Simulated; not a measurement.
# One shape, several levels: doublet [C4H6]+

Aim: a comparison of 4 runs (U-revPBE/6-31G*, UB2PLYP/6-31G*, RPA@PBE/6-31G*, RPA@PBE0/6-31G*) of doublet [C4H6]+. 

Program for the calculation: unnamed code.

32 further runs of the same task are left out: 32 set aside as unsound or not needed.

**What is known from experiment.**

Free 1,3-butadiene, $\mathrm{C_4H_6}$: reference values for the gas

Q: How long is the central C–C bond?
A: A compiled value for the s-trans conformer is $1.467$ Å [4]. Another compilation gives $1.47$ Å for this $sp^2$–$sp^2$ single bond [3], the same within rounding.

Q: What is the enthalpy of formation?
A: For the ideal gas at $298$ K, one reference work gives $108.8$ kJ/mol [1]. Another gives $112$ kJ/mol for the gas [2], an older figure that lies slightly above newer compilations. A calculation that goes through atomisation must first lower the static atomisation energy by the molecule's zero-point energy, roughly $2.3$ eV.

Q: How much heat does combustion release?
A: The compiled reaction enthalpy is $-2541.5$ kJ/mol for the gas burning to carbon dioxide and liquid water [7]. If the water is instead computed as vapour, the result is less negative by roughly $44$ kJ per mole of water, with three moles formed.

Q: What energy removes the first electron?
A: Compiled adiabatic ionisation energies from photoelectron spectroscopy are $9.06$, $9.07$ and $9.08$ eV, the first of them assigned to the $1b_g$ $\pi$ orbital [5]. They correspond to a cation relaxed to its own geometry, not to a vertical transition.

Q: Does the molecule bind an extra electron?
A: No. The compiled electron affinity is $-0.65$ eV, and the anion is unbound [6]. A bound-state calculation with very diffuse functions may therefore drift towards the neutral molecule plus a free electron.

Sources

[1] a printed reference work, on hydrocarbon photochemistry in outer planet atmospheres
[2] a printed reference work, on standard thermodynamic data of inorganic and organic substances
[3] a printed reference work, on stability and bond lengths of conjugated dienes
[4] a printed reference work, on semiempirical molecular orbital calculations of molecular geometries
[5] a printed reference work, on photoelectron ionization energies of small organic molecules
[6] a printed reference work, on ionization energies and electron affinities of organic molecules
[7] a printed reference work, on combustion and vaporisation enthalpies of simple compounds

The runs below aren't set against these values.

## 1. The structure to begin with

[C4H6]+: 10 atoms, total charge +1, spin state doublet. SMILES of the parent species: `C=CC=C`. The coordinates come from a PBE0-D4/def2-TZVP relaxation. That shape belongs to the parent species and isn't relaxed for this state.

Bond lengths: C1–C2 1.332 Å, C2–C3 1.449 Å, C3–C4 1.332 Å, C1–H5 1.085 Å, C1–H6 1.083 Å, C2–H7 1.088 Å, C3–H8 1.088 Å, C4–H9 1.085 Å, C4–H10 1.083 Å. Some angles: C1–C2–C3 124.1°, C2–C3–C4 124.1°, C1–C2–H7 119.5°, C3–C2–H7 116.4°, C2–C1–H5 121.2°, C2–C1–H6 121.7°, C2–C3–H8 116.4°, C4–C3–H8 119.5°, C3–C4–H9 121.2°, C3–C4–H10 121.7°.

## 2. A single-point energy at U-revPBE/6-31G(d) (spherical functions) (run 1)

The input, molecule.yaml:

```yaml
crystal:
  periodic: [false, false, false]
  atoms:
    - {symbol: C, position_ang: [-1.238700, 0.817200, -1.071400]}
    - {symbol: C, position_ang: [-0.552400, 0.453400, 0.010700]}
    - {symbol: C, position_ang: [0.569100, -0.463500, -0.010200]}
    - {symbol: C, position_ang: [1.255300, -0.827500, 1.072000]}
    - {symbol: H, position_ang: [-0.984700, 0.433100, -2.054200]}
    - {symbol: H, position_ang: [-2.072000, 1.506400, -1.011400]}
    - {symbol: H, position_ang: [-0.830800, 0.855200, 0.982800]}
    - {symbol: H, position_ang: [0.847600, -0.865200, -0.982300]}
    - {symbol: H, position_ang: [1.001000, -0.443600, 2.054900]}
    - {symbol: H, position_ang: [2.088600, -1.516600, 1.012000]}
basis:
  gaussian: {orbitals: 6-31G_st_-spherical.json}
total_charge: 1
magnetization: {spin_polarized: true, initial_magnetization: 1}
hamiltonian: {xc: {name: revPBE}}
accuracy: high
output: {orbitals: {seedname: orbitals}}
```

The basis set 6-31G* is read from a file made from the Basis Set Exchange's data (not shown).

Run with:

```sh
$ dft run molecule.yaml --threads 1 --pin off --max-ram 3480MiB --events-out events.jsonl --progress --plain --runs-dir runs
```

Log:

```text
Warning: RAYON_NUM_THREADS=1 ignored (pool sized by the plan → 1); use --threads N
Functional definition: revPBE
  name "revPBE"
  parameter kappa = 1.245
  parameter beta = 0.06672455060314922
  exchange = pbe_x(kappa = kappa, mu = beta*pi^2/3)
  correlation = pbe_c(beta = beta)
1656 factors; integrals over basis functions are off by at most 3.0e-9 eV
mean field evaluation 1: about -4225.1590 eV, gradient 4.1e1 eV
mean field evaluation 2: about -4220.4181 eV, gradient 5.1e1 eV
mean field evaluation 4: about -4234.6628 eV, gradient 3.1e0 eV
mean field evaluation 8: about -4234.6960 eV, gradient 1.2e-1 eV
mean field evaluation 16: about -4234.6962 eV, gradient 2.5e-5 eV
mean field -4234.69619106 eV, -155.6222146412 hartree, gradient 5.3e-8 eV, S^2 0.758397; 0 other end points of the search recorded, 0 dependent functions left out
reference -4234.69619400 eV, -155.6222147494 hartree; 15, 14 occupied and 53, 54 virtual orbitals, 1656 factors
Total energy: -4234.69619400 eV, -155.6222147494 hartree
```

It took 6.3 s on 1 thread of Arm Neoverse V2, shared host; peak memory 0.23 GiB.

## 3. A single-point energy at UB2PLYP/6-31G(d) (spherical functions) (run 2)

The input, job.yaml:

```yaml
crystal:
  periodic: [false, false, false]
  atoms:
    - {symbol: C, position_ang: [-1.238700, 0.817200, -1.071400]}
    - {symbol: C, position_ang: [-0.552400, 0.453400, 0.010700]}
    - {symbol: C, position_ang: [0.569100, -0.463500, -0.010200]}
    - {symbol: C, position_ang: [1.255300, -0.827500, 1.072000]}
    - {symbol: H, position_ang: [-0.984700, 0.433100, -2.054200]}
    - {symbol: H, position_ang: [-2.072000, 1.506400, -1.011400]}
    - {symbol: H, position_ang: [-0.830800, 0.855200, 0.982800]}
    - {symbol: H, position_ang: [0.847600, -0.865200, -0.982300]}
    - {symbol: H, position_ang: [1.001000, -0.443600, 2.054900]}
    - {symbol: H, position_ang: [2.088600, -1.516600, 1.012000]}
basis:
  gaussian: {orbitals: 6-31G_st_-spherical.json}
total_charge: 1
magnetization: {spin_polarized: true, initial_magnetization: 1}
hamiltonian: {xc: {name: B2PLYP}}
correlation: {frozen_orbitals: {C: 1, H: 0}}
accuracy: high
output: {orbitals: {seedname: orbitals}}
```

The basis set 6-31G* is read from a file made from the Basis Set Exchange's data (not shown).

Run with:

```sh
$ dft run job.yaml --threads 1 --pin off --max-ram 3480MiB --events-out events.jsonl --progress --plain --runs-dir runs
```

Log:

```text
Warning: RAYON_NUM_THREADS=1 ignored (pool sized by the plan → 1); use --threads N
Functional definition: B2PLYP
  name "B2PLYP"
  parameter a = 0.53
  parameter c = 0.27
  exchange = (1 - a)*b88_x + a*exact_x
  correlation = (1 - c)*lyp_c + c*(mp2_os + mp2_ss)
1656 factors; integrals over basis functions are off by at most 3.0e-9 eV
mean field evaluation 1: about -4222.4102 eV, gradient 2.7e1 eV
mean field evaluation 2: about -4222.4036 eV, gradient 2.7e1 eV
mean field evaluation 4: about -4226.4164 eV, gradient 2.7e0 eV
mean field evaluation 8: about -4226.4778 eV, gradient 1.2e-1 eV
mean field evaluation 16: about -4226.4782 eV, gradient 4.7e-5 eV
mean field -4226.47816425 eV, -155.3202077265 hartree, gradient 2.8e-8 eV, S^2 0.800098; 0 other end points of the search recorded, 0 dependent functions left out
4 core orbitals not correlated: weight in the atoms' cores, before any rotation towards them, 1.000 or more for the frozen orbitals, at most 0.000 for the correlated occupied ones
reference -4226.47818581 eV, -155.3202085187 hartree; 11, 10 occupied and 53, 54 virtual orbitals, 1656 factors
second order -15.23129738 eV of doubles, -0.00000000 eV of singles
Total energy: -4230.59063610 eV, -155.4713382795 hartree
```

Run time: 8.1 s. Hardware: 1 thread of Arm Neoverse V2, shared host; peak memory 0.28 GiB.

## 4. A single-point energy at RPA@PBE/6-31G(d) (spherical functions) (run 3)

The input, in.yaml:

```yaml
crystal:
  periodic: [false, false, false]
  atoms:
    - {symbol: C, position_ang: [-1.238700, 0.817200, -1.071400]}
    - {symbol: C, position_ang: [-0.552400, 0.453400, 0.010700]}
    - {symbol: C, position_ang: [0.569100, -0.463500, -0.010200]}
    - {symbol: C, position_ang: [1.255300, -0.827500, 1.072000]}
    - {symbol: H, position_ang: [-0.984700, 0.433100, -2.054200]}
    - {symbol: H, position_ang: [-2.072000, 1.506400, -1.011400]}
    - {symbol: H, position_ang: [-0.830800, 0.855200, 0.982800]}
    - {symbol: H, position_ang: [0.847600, -0.865200, -0.982300]}
    - {symbol: H, position_ang: [1.001000, -0.443600, 2.054900]}
    - {symbol: H, position_ang: [2.088600, -1.516600, 1.012000]}
basis:
  gaussian:
    orbitals: 6-31G_st_-spherical.json
total_charge: 1
magnetization:
  spin_polarized: true
  initial_magnetization: 1
hamiltonian:
  xc: {name: PBE}
correlation:
  method: rpa
  frozen_orbitals: {C: 1, H: 0}
accuracy: high
```

The basis set 6-31G* is read from a file made from the Basis Set Exchange's data (not shown).

Run with:

```sh
$ dft run in.yaml --threads 1 --pin off --max-ram 3480MiB --events-out events.jsonl --progress --plain --runs-dir runs
```

Log:

```text
Warning: RAYON_NUM_THREADS=1 ignored (pool sized by the plan → 1); use --threads N
Functional definition: PBE
  name "PBE"
  parameter kappa = 0.804
  parameter beta = 0.06672455060314922
  exchange = pbe_x(kappa = kappa, mu = beta*pi^2/3)
  correlation = pbe_c(beta = beta)
1656 factors; integrals over basis functions are off by at most 3.0e-9 eV
mean field evaluation 1: about -4219.7400 eV, gradient 4.3e1 eV
mean field evaluation 2: about -4219.7171 eV, gradient 4.3e1 eV
mean field evaluation 4: about -4229.2583 eV, gradient 1.1e1 eV
mean field evaluation 8: about -4229.8357 eV, gradient 2.8e-1 eV
mean field evaluation 16: about -4229.8363 eV, gradient 9.1e-5 eV
mean field -4229.83630237 eV, -155.4436170261 hartree, gradient 8.1e-8 eV, S^2 0.757274; 0 other end points of the search recorded, 0 dependent functions left out
4 core orbitals not correlated: weight in the atoms' cores, before any rotation towards them, 1.000 or more for the frozen orbitals, at most 0.000 for the correlated occupied ones
reference -4207.17193777 eV, -154.6107169894 hartree; 11, 10 occupied and 53, 54 virtual orbitals, 1656 factors
Total energy: -4228.43994111 eV, -155.3923016961 hartree
```

Run time: 9.9 s. Hardware: 1 thread of Arm Neoverse V2, shared host; peak memory 0.26 GiB.

## 5. The energy at RPA@PBE0/6-31G(d) (spherical functions) (run 4)

The input, run.yaml:

```yaml
crystal:
  periodic: [false, false, false]
  atoms:
    - {symbol: C, position_ang: [-1.238700, 0.817200, -1.071400]}
    - {symbol: C, position_ang: [-0.552400, 0.453400, 0.010700]}
    - {symbol: C, position_ang: [0.569100, -0.463500, -0.010200]}
    - {symbol: C, position_ang: [1.255300, -0.827500, 1.072000]}
    - {symbol: H, position_ang: [-0.984700, 0.433100, -2.054200]}
    - {symbol: H, position_ang: [-2.072000, 1.506400, -1.011400]}
    - {symbol: H, position_ang: [-0.830800, 0.855200, 0.982800]}
    - {symbol: H, position_ang: [0.847600, -0.865200, -0.982300]}
    - {symbol: H, position_ang: [1.001000, -0.443600, 2.054900]}
    - {symbol: H, position_ang: [2.088600, -1.516600, 1.012000]}
basis:
  gaussian: {orbitals: 6-31G_st_-spherical.json}
total_charge: 1
hamiltonian: {xc: pbe0}
magnetization: {spin_polarized: true, initial_magnetization: 1}
accuracy: high
correlation: {method: rpa, frozen_orbitals: {C: 1, H: 0}}
```

The basis set 6-31G* is read from a file made from the Basis Set Exchange's data (not shown).

Run with:

```sh
$ dft run run.yaml --threads 1 --pin off --max-ram 3480MiB --events-out events.jsonl --progress --plain --runs-dir runs
```

Log:

```text
Warning: RAYON_NUM_THREADS=1 ignored (pool sized by the plan → 1); use --threads N
Functional definition: PBE0
  name "PBE0"
  parameter a = 0.25
  parameter kappa = 0.804
  parameter beta = 0.06672455060314922
  exchange = (1 - a)*pbe_x(kappa = kappa, mu = beta*pi^2/3) + a*exact_x
  correlation = pbe_c(beta = beta)
1656 factors; integrals over basis functions are off by at most 3.0e-9 eV
mean field evaluation 1: about -4224.0288 eV, gradient 3.4e1 eV
mean field evaluation 2: about -4224.3732 eV, gradient 3.4e1 eV
mean field evaluation 4: about -4230.3304 eV, gradient 5.1e0 eV
mean field evaluation 8: about -4230.4774 eV, gradient 1.0e-1 eV
mean field evaluation 16: about -4230.4777 eV, gradient 1.2e-4 eV
mean field -4230.47771470 eV, -155.4671884945 hartree, gradient 8.2e-8 eV, S^2 0.773784; 0 other end points of the search recorded, 0 dependent functions left out
4 core orbitals not correlated: weight in the atoms' cores, before any rotation towards them, 1.000 or more for the frozen orbitals, at most 0.000 for the correlated occupied ones
reference -4207.57943737 eV, -154.6256923236 hartree; 11, 10 occupied and 53, 54 virtual orbitals, 1656 factors
Total energy: -4226.67068827 eV, -155.3272828537 hartree
```

It took 11 s on 1 thread of Arm Neoverse V2, shared host; peak memory 0.28 GiB.

## 6. Overview of the runs

```csv
run,level,frozen core orbitals,energy (Eh),⟨S²⟩,wall time
1,U-revPBE/6-31G* (spherical functions),–,-155.622215,0.758,6.3 s
2,UB2PLYP/6-31G* (spherical functions),4,-155.471338,0.800,8.1 s
3,RPA@PBE/6-31G* (spherical functions),4,-155.392302,0.757,9.9 s
4,RPA@PBE0/6-31G* (spherical functions),4,-155.327283,0.774,11 s
```

## 7. Outcome

```
                                quantity          value
                     run 4: total energy  -155.32728 Eh
 run 4: RPA correlation energy (valence)     -701.6 mEh
run 4: ⟨S²⟩ of the reference determinant          0.774
```

In words: Totals of different functionals can't be ranked against each other. All runs together took 35 s, the longest 11 s.
